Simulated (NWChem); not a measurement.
# GeF2 (SMILES [F][Ge][F]) at Slater/SBKJC-VDZ (core potential, Cartesian functions, COSMO dmso, esp resp)

What is the vertical singlet–triplet gap of GeF2 at Slater/SBKJC-VDZ (core potential, Cartesian functions, COSMO dmso, esp resp)? 

The calculation is run with NWChem 7.3.0.

1 further run of the same task is left out (set aside as unsound or not needed).

**What is known from experiment.**

Gas-phase and matrix data for the germanium difluoride molecule, GeF₂

All values here are compiled in reference works and describe the single GeF₂ molecule, not the solid difluoride. The structure is the best established part. Microwave spectroscopy of the gas gives an equilibrium Ge–F bond length of 1.7321 Å [3] and an equilibrium F–Ge–F angle of 97.17° [3] or 97.15° [4]. Being equilibrium parameters, they can be set directly beside a computed energy minimum. The electric dipole moment of the gas-phase molecule is 2.61 D [2].

The electronic origin T₀₀ of the lowest-lying ³B₁ state, measured from the ¹A₁ ground state by electronic spectroscopy of the gas, is 30582.7 cm⁻¹ [5]. It connects the vibrational ground levels of the two states and is neither a vertical excitation energy nor a difference between potential minima.

For the molecule held in a matrix, two sets of stretching wavenumbers are compiled. One places the symmetric stretch ν₁ at 692 cm⁻¹ and the antisymmetric stretch ν₃ at 663 cm⁻¹ [6]; the other has 685 and 655 cm⁻¹ [7]. The sets differ by 7 to 8 cm⁻¹, but in both the symmetric stretch is the higher of the two. The bend ν₂ is given as 263 cm⁻¹ [7], a value that may come from gas-phase work rather than from a matrix. Anharmonicity lowers the observed stretching fundamentals by roughly 1% relative to computed harmonic wavenumbers.

The enthalpy of formation of the gas from the elements at 298 K is −574 ± 20 kJ/mol [1]. An uncertainty of that size, about 0.2 eV per molecule, allows only a coarse check on computed energies.

Sources

[1] a printed reference work, on enthalpies of formation of free radicals
[2] a printed reference work, on electric dipole moments of small molecules
[3] a printed reference work, on gas-phase molecular structures, bond lengths and angles
[4] a printed reference work, on gas-phase structures of small inorganic molecules
[5] a printed reference work, on spectroscopy of triatomic heavy carbene analogs
[6] a printed reference work, on vibrational frequencies of triatomic metal halide molecules
[7] a printed reference work, on vibrational frequencies of triatomic metal halides

The runs below aren't set against these values.

## 1. The system as given

GeF2: 3 atoms, total charge 0, spin state singlet. SMILES: `[F][Ge][F]`. Geometry: relaxed at PBE0-D4/def2-TZVP.

Bond lengths: F1–Ge2 1.745 Å, Ge2–F3 1.745 Å. Angles: F1–Ge2–F3 97.2°.

## 2. A single-point energy at Slater/SBKJC-VDZ (core potential, Cartesian functions, COSMO dmso, esp resp)

f2ge.nw

```
start f2ge
memory stack 880 mb heap 220 mb global 1100 mb
charge 0

geometry noautoz
  F     -0.675900    -1.101800    -0.497500
  Ge     0.637500    -0.295200     0.320200
  F      0.027600     1.332100     0.164100
end

basis
  * library "sbkjc vdz ecp"
end

ecp
  F library "sbkjc ecp"
  Ge library "sbkjc ecp"
end

cosmo
  dielec 46.826
end

dft
  xc slater
  mult 1
  grid fine
  convergence energy 1e-05
  iterations 100
  mulliken
end

esp
  restrain
  range 0.4
  spacing 0.035
  recalculate
end

task dft
task esp
```

Command:

```bash
nwchem f2ge.nw > f2ge.out
```

Standard output:

```text
[...]
 Group name             C2v
[...]
          Wavefunction type:  closed shell.
          No. of atoms     :     3
          No. of electrons :    18
[...]
          Charge           :     0
          Spin multiplicity:     1
[...]
          AO basis - number of functions:    24
[...]
              XC Information
              --------------
                        Slater Exchange Functional  1.000 local
             Grid Information
             ----------------
          Grid used for XC integration:  fine
          Radial quadrature: Mura-Knowles
          Angular quadrature: Lebedev.
[...]
 d= 0,ls=0.0,diis     1    -50.7623082400 -7.76D+01  1.09D-01  1.12D+00     0.1
[...]
 d= 0,ls=0.0,diis     5    -50.9304622128 -4.99D-07  8.64D-06  6.19D-09     0.3
         Total DFT energy =      -50.930462212780
      One electron energy =     -141.055059793687
           Coulomb energy =       72.155208180917
    Exchange-Corr. energy =       -9.024491578608
 Nuclear repulsion energy =       26.886594618268
             COSMO energy =        0.107286360329
[...]
      Total Density - Mulliken Population Analysis
     ---------------------------------------------
    Atom       Charge   Shell Charges
 -----------   ------   -------------------------------------------------------
    1 F    7     7.43   1.48  4.06  0.46  1.43
    2 Ge   4     3.15   1.70  1.07  0.34  0.04
    3 F    7     7.43   1.48  4.06  0.46  1.43
[...]
 Dipole moment                                  1.516817    1.516420    1.516420
 Quadrupole moment Qxx                         -8.519950   -8.517725   -8.517725
                   Qyy                          4.259975    4.258862    4.258862
                   Qzz                          4.259975    4.258862    4.258862
[...]
```

Run time: 1.1 s. Hardware: 1 thread of INTEL XEON PLATINUM 8581C at 2.10GHz (Emerald Rapids), shared host; peak memory 0.11 GiB.

## 3. The triplet at the same level

calc.xyz

```xyz
3

F     -0.675900    -1.101800    -0.497500
Ge     0.637500    -0.295200     0.320200
F      0.027600     1.332100     0.164100
```

calc.nw

```
start calc
memory 2200 mb

geometry noautosym nocenter noautoz
  load format xyz calc.xyz
end

basis
  * library "sbkjc vdz ecp"
end

ecp
  F library "sbkjc ecp"
  Ge library "sbkjc ecp"
end

cosmo
  dielec 46.826
end

dft
  xc slater
  mult 3
  grid fine
  convergence energy 1e-05
  iterations 150
  mulliken
  noprint "final vectors analysis"
end

esp
  restrain
  range 0.4
  spacing 0.035
  recalculate
end

task dft energy
task esp
```

Command:

```bash
nwchem calc.nw > calc.out
```

Standard output:

```text
[...]
          Wavefunction type:  spin polarized.
          No. of atoms     :     3
          No. of electrons :    18
[...]
          Charge           :     0
          Spin multiplicity:     3
[...]
          AO basis - number of functions:    24
[...]
              XC Information
              --------------
                        Slater Exchange Functional  1.000 local
             Grid Information
             ----------------
          Grid used for XC integration:  fine
          Radial quadrature: Mura-Knowles
          Angular quadrature: Lebedev.
[...]
 d= 0,ls=0.0,diis     1    -50.6566807635 -7.75D+01  5.42D-02  2.17D-01     0.2
[...]
 d= 0,ls=0.5,diis    18    -50.8053645765 -8.12D-08  1.32D-06  3.30D-08     5.7
[...]
         Total DFT energy =      -50.805364626849
      One electron energy =     -140.804562452028
           Coulomb energy =       71.991638384761
    Exchange-Corr. energy =       -9.037932578279
 Nuclear repulsion energy =       26.886594597498
             COSMO energy =        0.158897421198
[...]
      Total Density - Mulliken Population Analysis
     ---------------------------------------------
    Atom       Charge   Shell Charges
 -----------   ------   -------------------------------------------------------
    1 F    7     7.39   1.48  4.05  0.47  1.39
    2 Ge   4     3.22   1.28  1.63  0.10  0.21
    3 F    7     7.39   1.48  4.05  0.47  1.39
[...]
      <S2> =      2.0030 (Exact =     2.0000)
[...]
 Dipole moment                                  1.669452    1.669049    1.669049
 Quadrupole moment Qxx                          3.673372    3.672487    3.672487
                   Qyy                         -7.464086   -7.462286   -7.462286
                   Qzz                          3.790714    3.789799    3.789799
[...]
```

Run time: 6.6 s. Hardware: 1 thread of INTEL XEON PLATINUM 8581C at 2.10GHz (Emerald Rapids), shared host; peak memory 0.11 GiB.

## 4. Results

At Slater/SBKJC-VDZ (core potential, Cartesian functions, COSMO dmso, esp resp):

| quantity | value |
| --- | --- |
| singlet: total energy | -50.93046 Eh |
| singlet: dipole moment | 3.36 D |
| singlet: HOMO energy | -6.53 eV |
| singlet: LUMO energy | -2.14 eV |
| singlet: HOMO–LUMO gap | 4.39 eV |
| singlet: solvent term in the energy | -33.4 kJ/mol |
| triplet: total energy | -50.80536 Eh |
| triplet: dipole moment | 4.02 D |
| triplet: HOMO energy (highest over α and β) | -3.32 eV |
| triplet: solvent term in the energy | -30.1 kJ/mol |
| triplet: ⟨S²⟩ | 2.003 |
| vertical energy of the triplet above the singlet | 3.404 eV |

What this shows: At this shape the triplet lies 3.40 eV (328 kJ/mol) above the singlet. Mulliken charges (singlet) run from -0.43 on F1 to +0.85 on Ge2.
